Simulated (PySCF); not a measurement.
# C₄H₁₂Si: NMR shieldings

What do calculations give for the NMR shieldings of C₄H₁₂Si (`C[Si](C)(C)C`)?

Programs: PySCF 2.14.0, with routines of our own; each step states its level. All values are computed. Atoms count from 0.

**What is known from experiment.**

Tetramethylsilane, $\mathrm{Si(CH_3)_4}$: measured properties of the free molecule

Gas electron diffraction gives an Si–C bond length of $1.875\ \text{Å}$ [3], a compiled value. The compiled C–H bond dissociation enthalpy, for loss of H to form $\mathrm{(CH_3)_3SiCH_2}$, is $415.1 \pm 4.2\ \mathrm{kJ\,mol^{-1}}$ at $298\ \mathrm{K}$ [1]. Zero-point energy lowers it by some $30$–$40\ \mathrm{kJ\,mol^{-1}}$ relative to a difference of bare electronic energies, far more than the quoted uncertainty.

Photoelectron spectroscopy of the gas places the Si 2p level at a binding energy of $105.8\ \mathrm{eV}$ [4]. The geminal H–H coupling within a methyl group, from $^1\mathrm{H}$ NMR, is $^2J = -14.1\ \mathrm{Hz}$ [5]; it was probably measured in the liquid rather than the gas and, since the protons are equivalent, likely derived from an H–D coupling.

Photoionisation gives an appearance energy of $13.81 \pm 0.02\ \mathrm{eV}$ for $\mathrm{CH_5Si^+}$ formed with $\mathrm{C_2H_4}$ and $\mathrm{CH_3}$, approximately corrected for hot bands [2]. Because this fragmentation requires rearrangement, the figure is best treated as an upper limit to the reaction enthalpy.

Compiled activation energies for hydrogen abstraction come from Arrhenius fits to gas kinetics, and are not barrier heights on the potential surface. They are $7.2\ \mathrm{kcal\,mol^{-1}}$ for attack by $\mathrm{CF_3}$ and $11.4\ \mathrm{kcal\,mol^{-1}}$ for $\mathrm{C_2H_5}$ [6]. The value for $\mathrm{CH_3}$, $11.0\ \mathrm{kcal\,mol^{-1}}$, is an older determination, and others in the same compilation are lower, near $10\ \mathrm{kcal\,mol^{-1}}$ [6]; it is therefore doubtful.

Sources

[1] a printed reference work, on bond dissociation energies of polyatomic molecules
[2] a printed reference work, on ionization and appearance potentials of silicon compounds
[3] a printed reference work, on gas-phase molecular structures of organic and organometallic molecules
[4] a printed reference work, on core-level binding energies from photoelectron spectroscopy
[5] a printed reference work, on proton NMR spin systems and coupling constants
[6] a printed reference work, on gas-phase hydrogen abstraction by radicals from silanes

The runs below aren't set against these values.

### Step 1. The starting structure

17 atoms, charge 0, multiplicity 1; geometry from: GFN2-xTB.

### Step 2. Optimising the geometry at PBE0-D3(BJ)/def2-SVP

Job settings and geometry (Å):

```
{"job": {"xc": "PBE0", "basis": "def2-SVP", "d3": "d3bj", "grid": 1, "maxiter": 30, "shake": 0.01, "kind": "geom"}, "charge": 0, "multiplicity": 1}
C     -0.386160    -1.238980    -1.415200
Si    -0.006850    -0.005200    -0.003910
C     -0.012070     1.783230    -0.684010
C     -1.286560    -0.152670     1.366730
C      1.713280    -0.422220     0.711010
H     -1.383580    -0.998740    -1.855540
H     -0.409150    -2.243640    -1.070010
H      0.342490    -1.142510    -2.222390
H      0.240630     2.507270     0.125740
H     -0.960820     2.055470    -1.079160
H      0.737630     1.904750    -1.453270
H     -2.306250     0.076230     1.000840
H     -1.379230    -1.150260     1.769490
H     -1.133670     0.528590     2.198680
H      1.741830    -1.437120     1.117350
H      2.492600    -0.322710    -0.025320
H      1.979390     0.270340     1.529150
```

The run is started by

```
$ OMP_NUM_THREADS=1 python heavy_run.py task.json out
```

One launch serves the whole session: the jobs run in the order shown.

What it wrote:

```text
step   0  E = -448.66371516  max force = 0.037064
step   1  E = -448.66800122  max force = 0.005416
step   2  E = -448.66858137  max force = 0.002613
step   3  E = -448.66877490  max force = 0.000909
step   4  E = -448.66883633  max force = 0.000655
step   5  E = -448.66887507  max force = 0.000596
step   6  E = -448.66890548  max force = 0.000367
step   7  E = -448.66893911  max force = 0.000493
step   8  E = -448.66896387  max force = 0.000689
step   9  E = -448.66897517  max force = 0.000416
optimisation converged
```

Wall time 74 s (1 thread of Arm Neoverse V1, shared host); peak memory 0.59 GiB.

Relaxation path:

| step | energy from step 0 (eV) | largest force component (eV/Å) |
| --- | --- | --- |
| 0 | 0.0000 | 1.9059 |
| 1 | -0.1166 | 0.2785 |
| 2 | -0.1324 | 0.1344 |
| 3 | -0.1377 | 0.0467 |
| 4 | -0.1394 | 0.0337 |
| 5 | -0.1404 | 0.0306 |
| 6 | -0.1412 | 0.0189 |
| 7 | -0.1422 | 0.0254 |
| 8 | -0.1428 | 0.0354 |
| 9 | -0.1431 | 0.0214 |

Close pairs (by a distance rule), those that changed most:

| bond | before (Å) | after (Å) | change (Å) |
| --- | --- | --- | --- |
| C0–H6 | 1.063 | 1.102 | +0.039 |
| C2–H9 | 1.063 | 1.102 | +0.039 |
| Si1–C2 | 1.913 | 1.885 | -0.029 |
| C0–Si1 | 1.913 | 1.884 | -0.028 |
| C4–H15 | 1.077 | 1.102 | +0.025 |
| Si1–C4 | 1.909 | 1.884 | -0.024 |
| C3–H12 | 1.080 | 1.102 | +0.022 |
| C2–H10 | 1.081 | 1.102 | +0.021 |

The end geometry stands in the next job.

| at the end point | value |
| --- | --- |
| point group (found at 0.08 Å tolerance) | Td |
| rotational constants (GHz, main isotopes) | 3.081, 3.078, 3.078 |
| dipole moment (D) | 0.00 |

### Step 3. NMR shieldings: PBE/pcSseg-1, spin–orbit

Job settings and geometry (Å):

```
{"job": {"xc": "PBE", "basis": {"default": "pcSseg-1"}, "rel": "so", "kind": "hnmr"}, "charge": 0, "multiplicity": 1}
C     -0.714901    -0.887107    -1.500911
Si    -0.002132     0.000242     0.000954
C      0.283245     1.814818    -0.420291
C     -1.209235    -0.128727     1.441804
C      1.636680    -0.796252     0.481509
H     -1.673906    -0.442947    -1.811461
H     -0.890303    -1.953260    -1.285280
H     -0.024002    -0.827997    -2.357269
H      0.699164     2.364066     0.439312
H     -0.658314     2.307274    -0.711795
H      0.989724     1.919225    -1.259404
H     -2.179362     0.329657     1.191324
H     -1.395322    -1.180289     1.713161
H     -0.817590     0.383590     2.335218
H      1.504773    -1.860489     0.734374
H      2.366016    -0.735022    -0.342152
H      2.078485    -0.295802     1.358127
```

Level: PBE/pcSseg-1 GIAO NMR shielding, X2C with spin-orbit coupling, screened-nuclear two-electron part, Gaussian nuclei, gas phase.

What it wrote:

```text
spin-free SCF
coarse grid: 13408 points
cycle   1  E = -449.1614215973  dE = -3.366e-02  |g| = 8.254e-01  |ddm| = 3.497e+00
cycle   2  E = -448.9169933887  dE =  2.444e-01  |g| = 1.228e+00  |ddm| = 1.876e+00
cycle   3  E = -449.3411437637  dE = -4.242e-01  |g| = 4.119e-02  |ddm| = 1.252e+00
cycle   4  E = -449.3415141837  dE = -3.704e-04  |g| = 2.622e-02  |ddm| = 9.202e-02
cycle   5  E = -449.3417077517  dE = -1.936e-04  |g| = 1.453e-03  |ddm| = 3.321e-02
cycle   6  E = -449.3417079944  dE = -2.427e-07  |g| = 2.751e-04  |ddm| = 1.388e-03
final grid: 121224 points
cycle   7  E = -449.3809176046  dE = -1.520e-05  |g| = 1.414e-02  |ddm| = 3.112e-02
cycle   8  E = -449.3808459159  dE =  7.169e-05  |g| = 2.178e-02  |ddm| = 2.952e-02
cycle   9  E = -449.3809690738  dE = -1.232e-04  |g| = 4.025e-04  |ddm| = 1.821e-02
cycle  10  E = -449.3809690935  dE = -1.971e-08  |g| = 1.046e-04  |ddm| = 4.651e-04
cycle  11  E = -449.3809690965  dE = -3.032e-09  |g| = 2.607e-05  |ddm| = 1.551e-04
converged SCF energy = -449.3809690965
two-component SCF
cycle   1  E = -449.3808437545  dE = -4.494e+02  |FDS-SDF| = 6.640e-02
cycle   2  E = -449.3810132340  dE = -1.695e-04  |FDS-SDF| = 3.427e-05
cycle   3  E = -449.3810132335  dE =  4.997e-10  |FDS-SDF| = 5.491e-05
converged, E = -449.3810132335

Field gradients (au) and densities at the nuclei (bohr^-3)
atom        Vxx        Vyy        Vzz        centre      nuclear mean
  0 C      0.0516     0.0521    -0.1038        114.382        114.382
  1 Si    -0.0000    -0.0009     0.0009       1575.945       1575.925
  2 C      0.0517     0.0521    -0.1039        114.382        114.382
  3 C      0.0518     0.0519    -0.1037        114.383        114.382
  4 C      0.0517     0.0520    -0.1037        114.383        114.382
  5 H     -0.1468    -0.1530     0.2998          0.373          0.373
  6 H     -0.1466    -0.1527     0.2993          0.373          0.373
  7 H     -0.1465    -0.1526     0.2991          0.373          0.373
  8 H     -0.1467    -0.1529     0.2996          0.373          0.373
  9 H     -0.1466    -0.1527     0.2993          0.373          0.373
 10 H     -0.1465    -0.1526     0.2992          0.373          0.373
 11 H     -0.1466    -0.1527     0.2993          0.373          0.373
 12 H     -0.1466    -0.1527     0.2993          0.373          0.373
 13 H     -0.1466    -0.1527     0.2993          0.373          0.373
 14 H     -0.1466    -0.1527     0.2994          0.373          0.373
 15 H     -0.1466    -0.1527     0.2992          0.373          0.373
 16 H     -0.1466    -0.1526     0.2992          0.373          0.373

Core orbital energies (eV)
atom   shell        mean    spread
  1 Si 1s        -1783.417   0.000
  1 Si 2s         -137.449   0.000
  1 Si 2p1/2       -93.981   0.000
  1 Si 2p3/2       -93.360   0.000

Shielding tensors (ppm)
atom      isotropic    diamagn.    paramagn.     s11        s22        s33       span
  0 C       180.21      253.89      -73.68     177.02     177.08     186.52       9.50
  1 Si      323.59      868.42     -544.83     323.46     323.51     323.78       0.32
  2 C       180.19      253.89      -73.70     176.99     177.06     186.53       9.53
  3 C       180.25      253.85      -73.60     177.05     177.10     186.58       9.52
  4 C       180.22      253.87      -73.65     176.97     177.10     186.59       9.62
  5 H        31.18       31.13        0.05      27.25      28.74      37.57      10.32
  6 H        31.18       31.14        0.05      27.24      28.75      37.55      10.31
  7 H        31.19       31.15        0.04      27.25      28.77      37.54      10.29
  8 H        31.18       31.14        0.04      27.25      28.74      37.56      10.31
  9 H        31.18       31.14        0.05      27.24      28.75      37.55      10.31
 10 H        31.19       31.15        0.04      27.25      28.77      37.54      10.29
 11 H        31.18       31.12        0.06      27.24      28.74      37.56      10.32
 12 H        31.18       31.13        0.06      27.24      28.74      37.56      10.32
 13 H        31.18       31.13        0.05      27.24      28.76      37.55      10.31
 14 H        31.18       31.14        0.05      27.25      28.74      37.56      10.32
 15 H        31.19       31.14        0.04      27.25      28.75      37.56      10.31
 16 H        31.18       31.14        0.04      27.25      28.76      37.55      10.30
```

Wall time 27 s (1 thread of Arm Neoverse V1, shared host); peak memory 1.1 GiB.

From this job:

| quantity | value |
| --- | --- |
| energy from spin-orbit coupling | 0.0000 Eh |

### Step 4. NMR shieldings: PBE/pcSseg-1, spin-free

Settings changed since step 3:

```diff
@@ -1,2 +1,2 @@
-{"job": {"xc": "PBE", "basis": {"default": "pcSseg-1"}, "rel": "so", "kind": "hnmr"}, "charge": 0, "multiplicity": 1}
+{"job": {"xc": "PBE", "basis": {"default": "pcSseg-1"}, "rel": "sf", "kind": "hnmr"}, "charge": 0, "multiplicity": 1}
 C     -0.714901    -0.887107    -1.500911
```

Level: PBE/pcSseg-1 GIAO NMR shielding, spin-free X2C, Gaussian nuclei, gas phase.

What it wrote:

```text
spin-free SCF
coarse grid: 13408 points
cycle   1  E = -449.1614215973  dE = -3.366e-02  |g| = 8.254e-01  |ddm| = 3.497e+00
cycle   2  E = -448.9169933887  dE =  2.444e-01  |g| = 1.228e+00  |ddm| = 1.876e+00
cycle   3  E = -449.3411437637  dE = -4.242e-01  |g| = 4.119e-02  |ddm| = 1.252e+00
cycle   4  E = -449.3415141837  dE = -3.704e-04  |g| = 2.622e-02  |ddm| = 9.202e-02
cycle   5  E = -449.3417077517  dE = -1.936e-04  |g| = 1.453e-03  |ddm| = 3.321e-02
cycle   6  E = -449.3417079944  dE = -2.427e-07  |g| = 2.751e-04  |ddm| = 1.388e-03
final grid: 121224 points
cycle   7  E = -449.3809176046  dE = -1.520e-05  |g| = 1.414e-02  |ddm| = 3.112e-02
cycle   8  E = -449.3808459159  dE =  7.169e-05  |g| = 2.178e-02  |ddm| = 2.952e-02
cycle   9  E = -449.3809690738  dE = -1.232e-04  |g| = 4.025e-04  |ddm| = 1.821e-02
cycle  10  E = -449.3809690935  dE = -1.971e-08  |g| = 1.046e-04  |ddm| = 4.651e-04
cycle  11  E = -449.3809690965  dE = -3.032e-09  |g| = 2.607e-05  |ddm| = 1.551e-04
converged SCF energy = -449.3809690965
check of the scalar solution
cycle   1  E = -449.3809690965  dE = -4.494e+02  |FDS-SDF| = 2.607e-05
cycle   2  E = -449.3809690964  dE =  1.778e-10  |FDS-SDF| = 3.630e-05
converged, E = -449.3809690964

Field gradients (au) and densities at the nuclei (bohr^-3)
atom        Vxx        Vyy        Vzz        centre      nuclear mean
  0 C      0.0516     0.0521    -0.1038        114.382        114.382
  1 Si    -0.0000    -0.0009     0.0009       1575.948       1575.929
  2 C      0.0517     0.0521    -0.1038        114.382        114.382
  3 C      0.0518     0.0519    -0.1037        114.383        114.382
  4 C      0.0517     0.0519    -0.1036        114.383        114.382
  5 H     -0.1468    -0.1530     0.2998          0.373          0.373
  6 H     -0.1466    -0.1527     0.2993          0.373          0.373
  7 H     -0.1465    -0.1526     0.2991          0.373          0.373
  8 H     -0.1467    -0.1529     0.2997          0.373          0.373
  9 H     -0.1466    -0.1527     0.2993          0.373          0.373
 10 H     -0.1465    -0.1526     0.2992          0.373          0.373
 11 H     -0.1466    -0.1527     0.2993          0.373          0.373
 12 H     -0.1466    -0.1527     0.2993          0.373          0.373
 13 H     -0.1466    -0.1527     0.2992          0.373          0.373
 14 H     -0.1466    -0.1527     0.2994          0.373          0.373
 15 H     -0.1466    -0.1527     0.2992          0.373          0.373
 16 H     -0.1466    -0.1526     0.2992          0.373          0.373

Core orbital energies (eV)
atom   shell        mean    spread
  1 Si 1s        -1783.416   0.000
  1 Si 2s         -137.448   0.000
  1 Si 2p          -93.566   0.000

Shielding tensors (ppm)
atom      isotropic    diamagn.    paramagn.     s11        s22        s33       span
  0 C       179.65      253.64      -73.98     176.41     176.47     186.09       9.68
  1 Si      332.51      878.55     -546.03     332.39     332.44     332.71       0.32
  2 C       179.62      253.63      -74.01     176.36     176.43     186.08       9.72
  3 C       179.69      253.59      -73.90     176.44     176.49     186.15       9.71
  4 C       179.65      253.62      -73.97     176.34     176.47     186.14       9.80
  5 H        31.18       31.13        0.05      27.25      28.73      37.57      10.33
  6 H        31.18       31.14        0.04      27.24      28.74      37.56      10.31
  7 H        31.19       31.15        0.03      27.25      28.77      37.54      10.29
  8 H        31.18       31.14        0.04      27.25      28.74      37.57      10.32
  9 H        31.18       31.14        0.04      27.25      28.74      37.56      10.31
 10 H        31.19       31.15        0.03      27.25      28.76      37.54      10.29
 11 H        31.18       31.13        0.06      27.24      28.74      37.56      10.32
 12 H        31.18       31.13        0.05      27.24      28.74      37.56      10.32
 13 H        31.18       31.13        0.05      27.25      28.75      37.56      10.31
 14 H        31.18       31.14        0.04      27.25      28.73      37.57      10.32
 15 H        31.19       31.15        0.04      27.25      28.74      37.56      10.31
 16 H        31.18       31.14        0.04      27.25      28.75      37.55      10.30
```

Run time: 15 s. Hardware: 1 thread of Arm Neoverse V1, shared host; peak memory 0.91 GiB.

### Step 5. NMR shieldings: PBE/pcSseg-1 in water, spin–orbit

Settings changed since step 4:

```diff
@@ -1,2 +1,2 @@
-{"job": {"xc": "PBE", "basis": {"default": "pcSseg-1"}, "rel": "sf", "kind": "hnmr"}, "charge": 0, "multiplicity": 1}
+{"job": {"xc": "PBE", "basis": {"default": "pcSseg-1"}, "rel": "so", "solvent": "water", "kind": "hnmr"}, "charge": 0, "multiplicity": 1}
 C     -0.714901    -0.887107    -1.500911
```

Level: PBE/pcSseg-1 GIAO NMR shielding, X2C with spin-orbit coupling, screened-nuclear two-electron part, Gaussian nuclei, IEF-PCM water.

What it wrote:

```text
spin-free SCF
coarse grid: 13408 points
cycle   1  E = -449.1662412140  dE = -3.798e-02  |g| = 8.191e-01  |ddm| = 3.497e+00
cycle   2  E = -448.9432632231  dE =  2.230e-01  |g| = 1.194e+00  |ddm| = 1.784e+00
cycle   3  E = -449.3431537079  dE = -3.999e-01  |g| = 2.906e-02  |ddm| = 1.168e+00
cycle   4  E = -449.3433354374  dE = -1.817e-04  |g| = 1.824e-02  |ddm| = 6.203e-02
cycle   5  E = -449.3434333333  dE = -9.790e-05  |g| = 1.149e-03  |ddm| = 2.388e-02
cycle   6  E = -449.3434334352  dE = -1.019e-07  |g| = 2.323e-04  |ddm| = 8.156e-04
final grid: 121224 points
cycle   7  E = -449.3826257756  dE = -1.646e-05  |g| = 1.403e-02  |ddm| = 3.108e-02
cycle   8  E = -449.3825597707  dE =  6.600e-05  |g| = 2.124e-02  |ddm| = 2.831e-02
cycle   9  E = -449.3826764244  dE = -1.167e-04  |g| = 3.806e-04  |ddm| = 1.720e-02
cycle  10  E = -449.3826764346  dE = -1.016e-08  |g| = 3.828e-05  |ddm| = 1.931e-04
cycle  11  E = -449.3826764346  dE = -1.069e-11  |g| = 3.453e-05  |ddm| = 6.480e-05
converged SCF energy = -449.3826764346
two-component SCF
cycle   1  E = -449.3825510951  dE = -4.494e+02  |FDS-SDF| = 6.640e-02
cycle   2  E = -449.3827205705  dE = -1.695e-04  |FDS-SDF| = 6.045e-05
cycle   3  E = -449.3827205689  dE =  1.592e-09  |FDS-SDF| = 9.805e-05
cycle   4  E = -449.3827205714  dE = -2.495e-09  |FDS-SDF| = 4.689e-06
converged, E = -449.3827205714

Field gradients (au) and densities at the nuclei (bohr^-3)
atom        Vxx        Vyy        Vzz        centre      nuclear mean
  0 C      0.0503     0.0508    -0.1010        114.383        114.383
  1 Si    -0.0000    -0.0009     0.0009       1575.941       1575.922
  2 C      0.0504     0.0507    -0.1011        114.383        114.383
  3 C      0.0504     0.0505    -0.1010        114.383        114.383
  4 C      0.0503     0.0506    -0.1009        114.383        114.383
  5 H     -0.1468    -0.1530     0.2997          0.372          0.372
  6 H     -0.1466    -0.1527     0.2993          0.372          0.372
  7 H     -0.1465    -0.1526     0.2990          0.372          0.372
  8 H     -0.1467    -0.1529     0.2996          0.372          0.372
  9 H     -0.1465    -0.1527     0.2992          0.372          0.372
 10 H     -0.1465    -0.1526     0.2991          0.372          0.372
 11 H     -0.1466    -0.1527     0.2992          0.372          0.372
 12 H     -0.1466    -0.1526     0.2992          0.372          0.372
 13 H     -0.1466    -0.1526     0.2992          0.372          0.372
 14 H     -0.1466    -0.1527     0.2993          0.372          0.372
 15 H     -0.1465    -0.1526     0.2992          0.372          0.372
 16 H     -0.1465    -0.1526     0.2991          0.372          0.372

Core orbital energies (eV)
atom   shell        mean    spread
  1 Si 1s        -1783.313   0.000
  1 Si 2s         -137.341   0.000
  1 Si 2p1/2       -93.874   0.000
  1 Si 2p3/2       -93.253   0.000

Shielding tensors (ppm)
atom      isotropic    diamagn.    paramagn.     s11        s22        s33       span
  0 C       181.27      254.38      -73.11     178.03     178.09     187.70       9.68
  1 Si      323.28      868.44     -545.16     323.17     323.21     323.48       0.31
  2 C       181.25      254.38      -73.13     177.99     178.05     187.70       9.72
  3 C       181.31      254.34      -73.04     178.05     178.10     187.76       9.71
  4 C       181.27      254.37      -73.09     177.96     178.09     187.77       9.80
  5 H        31.16       31.18       -0.02      27.16      28.71      37.60      10.44
  6 H        31.16       31.18       -0.02      27.16      28.72      37.58      10.42
  7 H        31.16       31.19       -0.04      27.17      28.74      37.57      10.40
  8 H        31.16       31.18       -0.03      27.17      28.72      37.59      10.43
  9 H        31.16       31.18       -0.03      27.16      28.72      37.58      10.42
 10 H        31.16       31.19       -0.04      27.17      28.74      37.57      10.40
 11 H        31.15       31.17       -0.01      27.16      28.72      37.59      10.43
 12 H        31.16       31.17       -0.01      27.16      28.72      37.59      10.43
 13 H        31.16       31.18       -0.02      27.16      28.73      37.58      10.42
 14 H        31.16       31.18       -0.02      27.17      28.71      37.59      10.43
 15 H        31.16       31.19       -0.03      27.17      28.72      37.59      10.42
 16 H        31.16       31.19       -0.03      27.17      28.73      37.58      10.41
```

It took 29 s on 1 thread of Arm Neoverse V1, shared host; peak memory 1.2 GiB.

In short:

| quantity | value |
| --- | --- |
| energy from spin-orbit coupling | 0.0000 Eh |

[end of part 1 of 2]
